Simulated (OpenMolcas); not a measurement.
# A workflow on LiCl (SMILES [Li][Cl])

Wanted: the energy (HF/STO-3G), then the energy (CASSCF(8,8)/STO-3G), then a single-point energy (CASPT2(8,8)/STO-3G), then a single-point energy, then a single-point energy (SC-NEVPT2(8,8)/STO-3G), then a single-point energy, then the energy (MC-PDFT[tPBE](8,8)/STO-3G) of LiCl. 

Program for the calculation: OpenMolcas 26.06.

2 further runs of the same task are left out: 1 that didn't finish, 1 set aside as unsound or not needed.

**Experimental background.**

The values below are compiled in reference works and serve as a general check on a calculation, not as a fine test. They refer to the isolated molecule, not to the rock-salt crystal or to the dimer that is also present in the vapour.

The structure of the X ¹Σ⁺ ground state is known from molecular spectroscopy, with an equilibrium bond length r_e of 2.021 Å and a rotational constant B_e of 0.7065 cm⁻¹ [1]. A second compilation gives the equilibrium distance as 2.02 Å [6]. The rotational constant depends on the isotopic masses, and together with r_e it fits ⁷Li³⁵Cl.

The harmonic wavenumber ω_e of the same state is 643.3 cm⁻¹ [1]. A gas-phase Li–Cl stretch compiled from vibrational spectroscopy is put at 643 cm⁻¹ [8], which is the same number after rounding.

The electric dipole moment is listed as 7.09 D [6], 7.13 D [7] and 23.80 × 10⁻³⁰ C m [2], the last being equivalent to about 7.1 D. The two values in debye differ by 0.04 D.

For the bond energy, the compiled values are 469 kJ/mol, described as D_e for dissociation to neutral atoms [2], 464 kJ/mol [3] and 112 kcal/mol [4]. The two values in kJ/mol differ by 5 kJ/mol, and the third, once converted, lies close to the higher of them.

The first ionisation energy of the monomer is 9.57 eV [5].

One value is doubtful as labelled: a stretch of 641 cm⁻¹, described as the fundamental [2]. Anharmonicity places the fundamental of LiCl roughly 9 cm⁻¹ below ω_e, whereas this value is only about 2 cm⁻¹ below, so it is probably a harmonic constant.

Sources

[1] a printed reference work, on spectroscopic constants of diatomic molecules
[2] a printed reference work, on ionic bonding in gas-phase alkali halide molecules
[3] a printed reference work, on melting points, boiling points and bond dissociation energies
[4] a printed reference work, on polar covalence and bond energies of gaseous halides
[5] a printed reference work, on gas-phase ionization energies and ion thermochemistry of chlorine compounds
[6] a printed reference work, on thermodynamic properties and molecular dipole moments tables
[7] a printed reference work, on bond lengths and dipole moments of small molecules
[8] a printed reference work, on vibrational frequencies versus valence and coordination number

The runs below aren't set against these values.

### Step 1. The molecule

The species is LiCl (2 atoms), meant as a singlet with charge 0. SMILES: `[Li][Cl]`. The Li1–Cl2 distance was set to 3.524 Å, away from the relaxed value.

### Step 2. The energy at HF/STO-3G (run 1)

step1.input

```
&GATEWAY
  BASLIB=$CurrDir
  BASISSET
  Li.STO-3G....
  Li1 2.142613 -0.765262 1.076981 angstrom
  End of Basis
  BASISSET
  Cl.STO-3G....
  Cl2 -0.857060 0.306110 -0.430800 angstrom
  End of Basis

&SEWARD

&SCF
  PRORBITALS=1 1
```

The basis set STO-3G is read from a file made from the Basis Set Exchange's data (not shown).

Command:

```bash
$ export MOLCAS_MEM=1860
$ pymolcas step1.input > step1.log
```

The program printed:

```text
--- Start Module: gateway ---
[...]
--- Stop Module: gateway /rc=_RC_ALL_IS_WELL_ ---
--- Start Module: seward ---
[...]
      Basis functions           14
--- Stop Module: seward /rc=_RC_ALL_IS_WELL_ ---
--- Start Module: scf ---
[...]
       Convergence after   9 Iterations
[...]
::    Total SCF energy                               -461.8436630057
[...]
      Total spin, S                                     0.0000000000
[...]
      Total electronic charge=   20.000000
      Total            charge=   -0.000000
[...]
      Dipole Moment (debye):
      Origin of the operator (angstrom)=   -0.3558    0.1271   -0.1788
                   X=  9.4157E+00               Y= -3.3629E+00               Z=  4.7328E+00           Total=  1.1062E+01
      Quadrupole Moment (debye*angstrom):
[...]
--- Stop Module: scf /rc=_RC_ALL_IS_WELL_ ---
[...]
```

Wall time 1 s (1 thread of Intel Xeon 6975P-C (Granite Rapids), shared host); peak memory 0.37 GiB.

### Step 3. A single-point energy at CASSCF(8,8)/STO-3G (run 2)

step2.inp

```
&GATEWAY
BasLib
$CurrDir
BasisSet
Li.STO-3G....
Li1 2.142613 -0.765262 1.076981 angstrom
End of Basis
BasisSet
Cl.STO-3G....
Cl2 -0.857060 0.306110 -0.430800 angstrom
End of Basis
&SEWARD
&RASSCF
FileOrb
$CurrDir/step1.ScfOrb
Spin
1
Nactel
8 0 0
Inactive
6
Ras2
8
OrbListing
Nothing
```

The basis set STO-3G is read from a file made from the Basis Set Exchange's data (not shown).

Command:

```bash
$ export MOLCAS_MEM=1860
$ pymolcas step2.inp > step2.log
```

The program printed:

```text
--- Start Module: gateway ---
[...]
--- Stop Module: gateway /rc=_RC_ALL_IS_WELL_ ---
--- Start Module: seward ---
[...]
      Basis functions           14
--- Stop Module: seward /rc=_RC_ALL_IS_WELL_ ---
--- Start Module: rasscf ---
[...]
      Number of active orbitals                  8
[...]
      Spin quantum number                      0.0
[...]
      Active orbitals                            8
[...]
      Number of CSFs                          1764
[...]
      Number of root(s) required                 1
[...]
      Convergence after  7 iterations
[...]
      printout of CI-coefficients larger than  0.05 for root  1
      energy=    -461.880704
      conf/sym  11111111     Coeff  Weight
             1  22220000  -0.92556 0.85666
            18  22202000   0.36080 0.13018
           119  22uud0d0  -0.05056 0.00256
           124  2u2udd00   0.05056 0.00256
      Natural orbitals and occupation numbers for root  1
      sym 1:   1.999567   1.993626   1.993626   1.723420   0.276662   0.006346   0.006346   0.000407
      ************************************************************************************************************************
      *                                                    Final results                                                     *
[...]
::    RASSCF root number  1 Total energy:   -461.88070445
[...]
      Total electronic charge=   20.000000
      Total            charge=   -0.000000
[...]
      Dipole Moment (debye):
      Origin of the operator (angstrom)=   -0.3558    0.1271   -0.1788
                   X=  4.4367E+00               Y= -1.5846E+00               Z=  2.2301E+00           Total=  5.2124E+00
      Quadrupole Moment (debye*angstrom):
[...]
--- Stop Module: rasscf /rc=_RC_ALL_IS_WELL_ ---
[...]
```

Run time: 1.3 s. Hardware: 1 thread of Intel Xeon 6975P-C (Granite Rapids), shared host; peak memory 0.37 GiB.

### Step 4. The energy at CASPT2(8,8)/STO-3G (run 3)

step3.input

```
>>> EXPORT MOLCAS_PRINT=2

&GATEWAY
 BASLIB = $CurrDir
 BASISSET
 Li.STO-3G....
 Li1 2.142613 -0.765262 1.076981 angstrom
 End of Basis
 BASISSET
 Cl.STO-3G....
 Cl2 -0.857060 0.306110 -0.430800 angstrom
 End of Basis

&SEWARD

&RASSCF
 FILEORB = $CurrDir/step2.RasOrb
 SPIN = 1
 NACTEL = 8 0 0
 INACTIVE = 6
 RAS2 = 8
 ORBLISTING = Nothing

&CASPT2
 IPEA = 0.25
 IMAGINARY = 0.1
 FROZEN = 5
```

The basis set STO-3G is read from a file made from the Basis Set Exchange's data (not shown).

Command:

```bash
$ export MOLCAS_MEM=1860
$ pymolcas step3.input > step3.log
```

The program printed:

```text
--- Start Module: gateway ---
[...]
--- Stop Module: gateway /rc=_RC_ALL_IS_WELL_ ---
[...]
      Basis functions           14
[...]
--- Start Module: rasscf ---
[...]
      Number of active orbitals                  8
[...]
      Spin quantum number                      0.0
[...]
      Active orbitals                            8
[...]
      Number of CSFs                          1764
[...]
      Number of root(s) required                 1
[...]
      Convergence after  5 iterations
[...]
      printout of CI-coefficients larger than  0.05 for root  1
      energy=    -461.880704
      conf/sym  11111111     Coeff  Weight
             1  22220000  -0.92556 0.85666
            18  22202000   0.36080 0.13018
           119  22uud0d0  -0.05055 0.00256
           124  2u2udd00   0.05055 0.00256
      Natural orbitals and occupation numbers for root  1
      sym 1:   1.999567   1.993626   1.993626   1.723424   0.276658   0.006346   0.006346   0.000407
      ************************************************************************************************************************
      *                                                    Final results                                                     *
[...]
::    RASSCF root number  1 Total energy:   -461.88070445
[...]
      Total electronic charge=   20.000000
      Total            charge=   -0.000000
[...]
      Dipole Moment (debye):
      Origin of the operator (angstrom)=   -0.3558    0.1271   -0.1788
                   X=  4.4368E+00               Y= -1.5847E+00               Z=  2.2302E+00           Total=  5.2125E+00
      Quadrupole Moment (debye*angstrom):
[...]
--- Stop Module: rasscf /rc=_RC_ALL_IS_WELL_ ---
--- Start Module: caspt2 ---
[...]
 ###    WARNING: User changed nr of frozen orbitals.                         ###
 ###############################################################################
[...]
      E2 (Variational):          -0.0002502114
      Total energy:            -461.8809546625
[...]
      Reference weight:           0.99993
[...]
::    CASPT2 Root  1     Total energy:   -461.88095466
[...]
--- Stop Module: caspt2 /rc=_RC_ALL_IS_WELL_ ---
[...]
```

It took 1.4 s on 1 thread of Intel Xeon 6975P-C (Granite Rapids), shared host; peak memory 0.37 GiB.

### Step 5. The energy at CASPT2[IPEA 0](8,8)/STO-3G (run 4)

step4.input

```
&GATEWAY
 BasLib = $CurrDir
 BasisSet
 Li.STO-3G....
 Li1 2.142613 -0.765262 1.076981 angstrom
 End of Basis
 BasisSet
 Cl.STO-3G....
 Cl2 -0.857060 0.306110 -0.430800 angstrom
 End of Basis

&SEWARD

&RASSCF
 FileOrb = $CurrDir/step2.RasOrb
 Spin = 1
 Nactel = 8 0 0
 Inactive = 6
 Ras2 = 8
 OrbListing = Nothing

&CASPT2
 IPEA = 0
 Imaginary = 0.1
 Frozen = 5
```

The basis set STO-3G is read from a file made from the Basis Set Exchange's data (not shown).

Command:

```bash
$ export MOLCAS_MEM=1860
$ pymolcas step4.input > step4.log
```

The program printed:

```text
--- Start Module: gateway ---
[...]
--- Stop Module: gateway /rc=_RC_ALL_IS_WELL_ ---
[...]
      Basis functions           14
[...]
--- Start Module: rasscf ---
[...]
      Number of active orbitals                  8
[...]
      Spin quantum number                      0.0
[...]
      Active orbitals                            8
[...]
      Number of CSFs                          1764
[...]
      Number of root(s) required                 1
[...]
      Convergence after  5 iterations
[...]
      printout of CI-coefficients larger than  0.05 for root  1
      energy=    -461.880704
      conf/sym  11111111     Coeff  Weight
             1  22220000  -0.92556 0.85666
            18  22202000   0.36080 0.13018
           119  22uud0d0  -0.05055 0.00256
           124  2u2udd00   0.05055 0.00256
      Natural orbitals and occupation numbers for root  1
      sym 1:   1.999567   1.993626   1.993626   1.723424   0.276658   0.006346   0.006346   0.000407
      ************************************************************************************************************************
      *                                                    Final results                                                     *
[...]
::    RASSCF root number  1 Total energy:   -461.88070445
[...]
      Total electronic charge=   20.000000
      Total            charge=   -0.000000
[...]
      Dipole Moment (debye):
      Origin of the operator (angstrom)=   -0.3558    0.1271   -0.1788
                   X=  4.4368E+00               Y= -1.5847E+00               Z=  2.2302E+00           Total=  5.2125E+00
      Quadrupole Moment (debye*angstrom):
[...]
--- Stop Module: rasscf /rc=_RC_ALL_IS_WELL_ ---
--- Start Module: caspt2 ---
[...]
 ###    WARNING: User changed nr of frozen orbitals.                         ###
 ###############################################################################
[...]
      E2 (Variational):          -0.0002537128
      Total energy:            -461.8809581639
[...]
      Reference weight:           0.99993
[...]
::    CASPT2 Root  1     Total energy:   -461.88095816
[...]
--- Stop Module: caspt2 /rc=_RC_ALL_IS_WELL_ ---
[...]
```

Run time: 1.6 s. Hardware: 1 thread of Intel Xeon 6975P-C (Granite Rapids), shared host; peak memory 0.37 GiB.

### Step 6. The energy at SC-NEVPT2(8,8)/STO-3G (run 5)

step5.inp

```
&GATEWAY
  BasLib = $CurrDir
  BasisSet
  Li.STO-3G....
  Li1 2.142613 -0.765262 1.076981 angstrom
  End of Basis
  BasisSet
  Cl.STO-3G....
  Cl2 -0.857060 0.306110 -0.430800 angstrom
  End of Basis

&SEWARD

&RASSCF
  FileOrb = $CurrDir/step2.RasOrb
  Spin = 1
  Nactel = 8 0 0
  Inactive = 6
  Ras2 = 8
  OrbListing = Nothing

&CASPT2
  SC-NEVPT2
  Frozen = 5
```

The basis set STO-3G is read from a file made from the Basis Set Exchange's data (not shown).

Command:

```bash
$ export MOLCAS_MEM=1860
$ pymolcas step5.inp > step5.log
```

The program printed:

```text
--- Start Module: gateway ---
[...]
--- Stop Module: gateway /rc=_RC_ALL_IS_WELL_ ---
[...]
      Basis functions           14
[...]
--- Start Module: rasscf ---
[...]
      Number of active orbitals                  8
[...]
      Spin quantum number                      0.0
[...]
      Active orbitals                            8
[...]
      Number of CSFs                          1764
[...]
      Number of root(s) required                 1
[...]
      Convergence after  5 iterations
[...]
      printout of CI-coefficients larger than  0.05 for root  1
      energy=    -461.880704
      conf/sym  11111111     Coeff  Weight
             1  22220000  -0.92556 0.85666
            18  22202000   0.36080 0.13018
           119  22uud0d0  -0.05055 0.00256
           124  2u2udd00   0.05055 0.00256
      Natural orbitals and occupation numbers for root  1
      sym 1:   1.999567   1.993626   1.993626   1.723424   0.276658   0.006346   0.006346   0.000407
      ************************************************************************************************************************
      *                                                    Final results                                                     *
[...]
::    RASSCF root number  1 Total energy:   -461.88070445
[...]
      Total electronic charge=   20.000000
      Total            charge=   -0.000000
[...]
      Dipole Moment (debye):
      Origin of the operator (angstrom)=   -0.3558    0.1271   -0.1788
                   X=  4.4368E+00               Y= -1.5847E+00               Z=  2.2302E+00           Total=  5.2125E+00
      Quadrupole Moment (debye*angstrom):
[...]
--- Stop Module: rasscf /rc=_RC_ALL_IS_WELL_ ---
--- Start Module: caspt2 ---
[...]
 ###    WARNING: User changed nr of frozen orbitals.                         ###
 ###############################################################################
[...]
      E2 (Variational):          -0.0002484826
[...]
      E2 (Variational):          -0.0002480143
      Total energy:            -461.8809524654
[...]
      Reference weight:           0.99993
[...]
::    SC-NEVPT2 Root  1     Total energy:   -461.88095247
[...]
--- Stop Module: caspt2 /rc=_RC_ALL_IS_WELL_ ---
[...]
```

Wall time 1.9 s (1 thread of Intel Xeon 6975P-C (Granite Rapids), shared host); peak memory 0.37 GiB.

### Step 7. A single-point energy at PC-NEVPT2(8,8)/STO-3G (run 6)

step6.inp

```
* ClLi NEVPT2

&GATEWAY
 BasLib=$CurrDir
 BasisSet
 Li.STO-3G....
 Li1 2.142613 -0.765262 1.076981 angstrom
 End of Basis
 BasisSet
 Cl.STO-3G....
 Cl2 -0.857060 0.306110 -0.430800 angstrom
 End of Basis

&SEWARD

&RASSCF
 FileOrb=$CurrDir/step2.RasOrb
 Spin=1
 Nactel=8 0 0
 Inactive=6
 Ras2=8
 OrbListing=Nothing

&CASPT2
 PC-NEVPT2
 Frozen=5
```

The basis set STO-3G is read from a file made from the Basis Set Exchange's data (not shown).

Command:

```bash
$ export MOLCAS_MEM=1860
$ pymolcas step6.inp > step6.log
```

The program printed:

```text
--- Start Module: gateway ---
[...]
--- Stop Module: gateway /rc=_RC_ALL_IS_WELL_ ---
[...]
      Basis functions           14
[...]
--- Start Module: rasscf ---
[...]
      Number of active orbitals                  8
[...]
      Spin quantum number                      0.0
[...]
      Active orbitals                            8
[...]
      Number of CSFs                          1764
[...]
      Number of root(s) required                 1
[...]
      Convergence after  5 iterations
[...]
      printout of CI-coefficients larger than  0.05 for root  1
      energy=    -461.880704
      conf/sym  11111111     Coeff  Weight
             1  22220000  -0.92556 0.85666
            18  22202000   0.36080 0.13018
           119  22uud0d0  -0.05055 0.00256
           124  2u2udd00   0.05055 0.00256
      Natural orbitals and occupation numbers for root  1
      sym 1:   1.999567   1.993626   1.993626   1.723424   0.276658   0.006346   0.006346   0.000407
      ************************************************************************************************************************
      *                                                    Final results                                                     *
[...]
::    RASSCF root number  1 Total energy:   -461.88070445
[...]
      Total electronic charge=   20.000000
      Total            charge=   -0.000000
[...]
      Dipole Moment (debye):
      Origin of the operator (angstrom)=   -0.3558    0.1271   -0.1788
                   X=  4.4368E+00               Y= -1.5847E+00               Z=  2.2302E+00           Total=  5.2125E+00
      Quadrupole Moment (debye*angstrom):
[...]
--- Stop Module: rasscf /rc=_RC_ALL_IS_WELL_ ---
--- Start Module: caspt2 ---
[...]
 ###    WARNING: User changed nr of frozen orbitals.                         ###
 ###############################################################################
[...]
      E2 (Variational):          -0.0002484826
[...]
      E2 (Variational):          -0.0002480143
      Total energy:            -461.8809524654
[...]
      Reference weight:           0.99993
[...]
::    PC-NEVPT2 Root  1     Total energy:   -461.88095293
[...]
--- Stop Module: caspt2 /rc=_RC_ALL_IS_WELL_ ---
[...]
```

Wall time 1.9 s (1 thread of Intel Xeon 6975P-C (Granite Rapids), shared host); peak memory 0.37 GiB.

### Step 8. The energy at MC-PDFT[tPBE](8,8)/STO-3G (run 7)

step7.inp

```
&GATEWAY
BasLib=$CurrDir
BasisSet
Li.STO-3G....
Li1 2.142613 -0.765262 1.076981 angstrom
End of Basis
BasisSet
Cl.STO-3G....
Cl2 -0.857060 0.306110 -0.430800 angstrom
End of Basis
&SEWARD
&RASSCF
FileOrb=$CurrDir/step2.RasOrb
Spin=1
Nactel=8 0 0
Inactive=6
Ras2=8
OrbListing=Nothing
&MCPDFT
KSDFT=T:PBE
```

The basis set STO-3G is read from a file made from the Basis Set Exchange's data (not shown).

Command:

```bash
$ export MOLCAS_MEM=1860
$ pymolcas step7.inp > step7.log
```

The program printed:

```text
--- Start Module: gateway ---
[...]
--- Stop Module: gateway /rc=_RC_ALL_IS_WELL_ ---
[...]
      Basis functions           14
[...]
--- Start Module: rasscf ---
[...]
      Number of active orbitals                  8
[...]
      Spin quantum number                      0.0
[...]
      Active orbitals                            8
[...]
      Number of CSFs                          1764
[...]
      Number of root(s) required                 1
[...]
      Convergence after  5 iterations
[...]
      printout of CI-coefficients larger than  0.05 for root  1
      energy=    -461.880704
      conf/sym  11111111     Coeff  Weight
             1  22220000  -0.92556 0.85666
            18  22202000   0.36080 0.13018
           119  22uud0d0  -0.05055 0.00256
           124  2u2udd00   0.05055 0.00256
      Natural orbitals and occupation numbers for root  1
      sym 1:   1.999567   1.993626   1.993626   1.723424   0.276658   0.006346   0.006346   0.000407
      ************************************************************************************************************************
      *                                                    Final results                                                     *
[...]
::    RASSCF root number  1 Total energy:   -461.88070445
[...]
      Total electronic charge=   20.000000
      Total            charge=   -0.000000
[...]
      Dipole Moment (debye):
      Origin of the operator (angstrom)=   -0.3558    0.1271   -0.1788
                   X=  4.4368E+00               Y= -1.5847E+00               Z=  2.2302E+00           Total=  5.2125E+00
      Quadrupole Moment (debye*angstrom):
[...]
--- Stop Module: rasscf /rc=_RC_ALL_IS_WELL_ ---
--- Start Module: mcpdft ---
[...]
 ###    WARNING: Deprecation warning: KSDF should be replaced                ###
 ###    with FUNC keyword                                                    ###
 ###############################################################################
[...]
::    MCPDFT root number  1 Total energy:   -462.30224737
--- Stop Module: mcpdft /rc=_RC_ALL_IS_WELL_ ---
[...]
```

Wall time 1.4 s (1 thread of Intel Xeon 6975P-C (Granite Rapids), shared host); peak memory 0.37 GiB.

### Step 9. Outcome

| quantity | value |
| --- | --- |
| run 1, HF/STO-3G: total energy | -461.84366 Eh |
| run 1, HF/STO-3G: dipole moment | 11.06 D |
| run 1, HF/STO-3G: HOMO energy | -5.71 eV |
| run 1, HF/STO-3G: LUMO energy | 0.12 eV |
| run 1, HF/STO-3G: HOMO–LUMO gap | 5.83 eV |
| run 2, CASSCF(8,8)/STO-3G: total energy | -461.88070 Eh |
| run 2, CASSCF(8,8)/STO-3G: dipole moment (CASSCF density) | 5.21 D |
| run 3, CASPT2(8,8)/STO-3G: total energy | -461.88095 Eh |
| run 3, CASPT2(8,8)/STO-3G: dipole moment (CASSCF density) | 5.21 D |
| run 4, CASPT2[IPEA 0](8,8)/STO-3G: total energy | -461.88096 Eh |
| run 4, CASPT2[IPEA 0](8,8)/STO-3G: dipole moment (CASSCF density) | 5.21 D |
| run 5, SC-NEVPT2(8,8)/STO-3G: total energy | -461.88095 Eh |
| run 5, SC-NEVPT2(8,8)/STO-3G: dipole moment (CASSCF density) | 5.21 D |
| run 6, PC-NEVPT2(8,8)/STO-3G: total energy | -461.88095 Eh |
| run 6, PC-NEVPT2(8,8)/STO-3G: dipole moment (CASSCF density) | 5.21 D |
| run 7, MC-PDFT[tPBE](8,8)/STO-3G: total energy | -462.30225 Eh |
| run 7, MC-PDFT[tPBE](8,8)/STO-3G: dipole moment (CASSCF density) | 5.21 D |
